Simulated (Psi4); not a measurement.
**B3LYP/cc-pVDZ (sweep point 5) run of BrF (SMILES FBr)**

Aim: the energy change on altering one bond length of BrF at B3LYP/cc-pVDZ (sweep point 5), from 2 runs. 

The results are computed with Psi4 1.11.

**Experimental background.**

All values here are compiled ones for gaseous BrF, better suited to checking a calculation broadly than to fine tests.

The bond length is given as 1.76 Å, mainly from molecular spectroscopy [4], and as 1.7556 Å [5]. The second is an older value, slightly below the usual equilibrium length of 1.76 Å, so its last two digits should carry little weight.

The bond dissociation energy is 59.4 kcal/mol at 298 K [9]. The same figure recurs elsewhere [10][11] and counts once; it is old, and some later compilations give more. A static calculation without spin-orbit coupling should come out roughly 4 kcal/mol higher, mostly because of the splitting in atomic bromine. Zero-point energy, about 1 kcal/mol, is nearly cancelled by the thermal correction to 298 K.

The formation enthalpy is −58.6 kJ/mol at 298.15 K [1], −12.1 ± 0.4 kcal/mol (about −51 kJ/mol) at 0 K [3], and −93.8 kJ/mol in another compilation [2]. The first two agree once the heat content of the elements, chiefly condensed bromine, is allowed for. Combined with the enthalpies of the gaseous atoms, −58.6 kJ/mol also reproduces the dissociation energy above, whereas −93.8 kJ/mol would require a bond stronger by some 35 kJ/mol and is doubtful.

The dipole moment is listed as 1.42 D [6] and 1.29 D [7]. The lower figure is an old microwave value, and later measurements support the higher.

The ⁷⁹Br quadrupole coupling is 1089.0 MHz in magnitude [8], an old value that tests the size of the computed field gradient but not its sign.

Sources

[1] a printed reference work, on standard electrode potentials and thermochemical data tables
[2] a printed reference work, on standard thermodynamic properties of inorganic substances
[3] a printed reference work, on enthalpies of formation of small gas molecules
[4] a printed reference work, on bond energies and bond lengths of simple molecules
[5] a printed reference work, on bond force constants and lengths of diatomic molecules
[6] a printed reference work, on molecular shape, bond polarity and dipole moments
[7] a printed reference work, on preparation and properties of halogen fluorides
[8] a printed reference work, on nuclear quadrupole coupling in diatomic halides
[9] a printed reference work, on bond dissociation energies of gaseous molecules
[10] a printed reference work, on lone pairs, electronegativity and diatomic bond energies
[11] a printed reference work, on thermodynamic properties of gaseous interhalogen compounds

The runs below aren't set against these values.

## 1. The system as given

BrF has 2 atoms, charge 0, and is taken as a singlet. SMILES: `FBr`. Geometry: relaxed at PBE0-D4/def2-TZVP.

Bond lengths: F1–Br2 1.754 Å.

## 2. The energy at B3LYP/cc-pVDZ (sweep point 5)

The input, brf.in:

```
memory 1.6 GB

molecule system {
  0 1
  F      0.000000     0.000000     0.023210
  Br     0.000000     0.000000     1.776730
  units angstrom
  symmetry c1
}

set {
  basis cc-pVDZ
  puream true
  scf_type pk
  dft_radial_points 99
  dft_spherical_points 590
}

e = energy('b3lyp')
```

On the command line:

```
$ psi4 -i brf.in -o brf.out -n 1
```

brf.out:

```text
[...]
  Running in c1 symmetry.
[...]
  Nuclear repulsion =   95.060690132447888
[...]
  Multiplicity = 1
[...]
  Nalpha       = 22
  Nbeta        = 22
[...]
    Number of basis functions: 41
[...]
   @RKS iter   1: -2673.83822943647738   -1.47618e+00   1.31820e-02 ADIIS/DIIS
[...]
   @RKS iter   8: -2673.92787389550631   -2.25828e-09   1.22654e-07 DIIS
[...]
    Orbital Energies [Eh]
    ---------------------
    Doubly Occupied:
       1A   -482.944616     2A    -62.595022     3A    -56.414156
       4A    -56.407578     5A    -56.407578     6A    -24.722688
       7A     -8.775230     8A     -6.612547     9A     -6.588623
      10A     -6.588623    11A     -2.721319    12A     -2.714487
      13A     -2.714487    14A     -2.695582    15A     -2.695582
      16A     -1.206140    17A     -0.792584    18A     -0.499359
      19A     -0.452428    20A     -0.452428    21A     -0.305041
      22A     -0.305041
[...]
  @RKS Final Energy: -2673.92787389550631
   => Energetics <=
    Nuclear Repulsion Energy =             95.0606901324478883
    One-Electron Energy =               -3909.2039311605080911
    Two-Electron Energy =                1222.0799293935642709
    DFT Exchange-Correlation Energy =     -81.8645622610100503
    Empirical Dispersion Energy =           0.0000000000000000
    VV10 Nonlocal Energy =                  0.0000000000000000
    Total Energy =                      -2673.9278738955063091
[...]
 Multipole Moments:
 ------------------------------------------------------------------------------------
     Multipole            Electronic (a.u.)      Nuclear  (a.u.)        Total (a.u.)
 ------------------------------------------------------------------------------------
 L = 1.  Multiply by 2.5417464519 to convert [e a0] to [Debye]
 Dipole X            :         -0.0000000            0.0000000           -0.0000000
 Dipole Y            :          0.0000000            0.0000000            0.0000000
 Dipole Z            :          2.1235321           -1.5337389            0.5897932
 Magnitude           :                                                    0.5897932
[...]
```

Run time: 9 s. Hardware: 1 thread of Intel Xeon at 2.70GHz, shared host; peak memory 0.53 GiB.

## 3. The distorted shape, same level

The input, job.in:

```
memory 1.6 GB

molecule m {
  0 1
  F      0.000000     0.000000    -0.853570
  Br     0.000000     0.000000     1.776730
  symmetry c1
}

set puream true
set scf_type pk
set dft_radial_points 99
set dft_spherical_points 590

energy("b3lyp/cc-pVDZ")
```

On the command line:

```
$ psi4 -n 1 job.in job.out
```

job.out:

```text
[...]
  Running in c1 symmetry.
[...]
  Nuclear repulsion =   63.373311546610658
[...]
  Multiplicity = 1
[...]
  Nalpha       = 22
  Nbeta        = 22
[...]
    Number of basis functions: 41
[...]
   @RKS iter   1: -2673.68706186995041   -1.66168e+00   1.52011e-02 DIIS/ADIIS
[...]
   @RKS iter  10: -2673.83702522424755   -9.45556e-09   4.26688e-07 DIIS
[...]
    Orbital Energies [Eh]
    ---------------------
    Doubly Occupied:
       1A   -482.973429     2A    -62.622277     3A    -56.441951
       4A    -56.434952     5A    -56.434952     6A    -24.711381
       7A     -8.798653     8A     -6.635955     9A     -6.612060
      10A     -6.612060    11A     -2.743974    12A     -2.737829
      13A     -2.737829    14A     -2.718998    15A     -2.718998
      16A     -1.114125    17A     -0.814172    18A     -0.403233
      19A     -0.382831    20A     -0.382831    21A     -0.346128
      22A     -0.346128
[...]
  @RKS Final Energy: -2673.83702522424755
   => Energetics <=
    Nuclear Repulsion Energy =             63.3733115466106582
    One-Electron Energy =               -3845.5022396609510906
    Two-Electron Energy =                1190.0308261152820251
    DFT Exchange-Correlation Energy =     -81.7389232251893390
    Empirical Dispersion Energy =           0.0000000000000000
    VV10 Nonlocal Energy =                  0.0000000000000000
    Total Energy =                      -2673.8370252242480092
[...]
 Multipole Moments:
 ------------------------------------------------------------------------------------
     Multipole            Electronic (a.u.)      Nuclear  (a.u.)        Total (a.u.)
 ------------------------------------------------------------------------------------
 L = 1.  Multiply by 2.5417464519 to convert [e a0] to [Debye]
 Dipole X            :         -0.0000000            0.0000000           -0.0000000
 Dipole Y            :          0.0000000            0.0000000            0.0000000
 Dipole Z            :          3.2736263           -2.3006258            0.9730005
 Magnitude           :                                                    0.9730005
[...]
```

It took 9.9 s on 1 thread of Intel Xeon at 2.70GHz, shared host; peak memory 0.52 GiB.

## 4. Outcome

Level: B3LYP/cc-pVDZ (sweep point 5).

| quantity | value |
| --- | --- |
| first shape: total energy | -2673.92787 Eh |
| first shape: dipole moment | 1.50 D |
| first shape: HOMO energy | -8.30 eV |
| first shape: LUMO energy | -3.27 eV |
| first shape: HOMO–LUMO gap | 5.03 eV |
| distorted shape: total energy | -2673.83703 Eh |
| distorted shape: dipole moment | 2.47 D |
| distorted shape: HOMO energy | -9.42 eV |
| distorted shape: LUMO energy | -7.56 eV |
| distorted shape: HOMO–LUMO gap | 1.86 eV |
| energy change with the F1–Br2 bond stretched from 1.754 to 2.630 Å | 2.472 eV |

In words: One bond (distorted shape) is far stretched, which a spin-restricted single reference describes badly; a broken-symmetry solution may lie lower. With the F1–Br2 bond stretched from 1.754 to 2.630 Å the energy rises by 2.47 eV (239 kJ/mol). The first shape isn't relaxed at this level, so the change isn't measured from a minimum. A restricted reference can't describe the breaking bond well at this length.
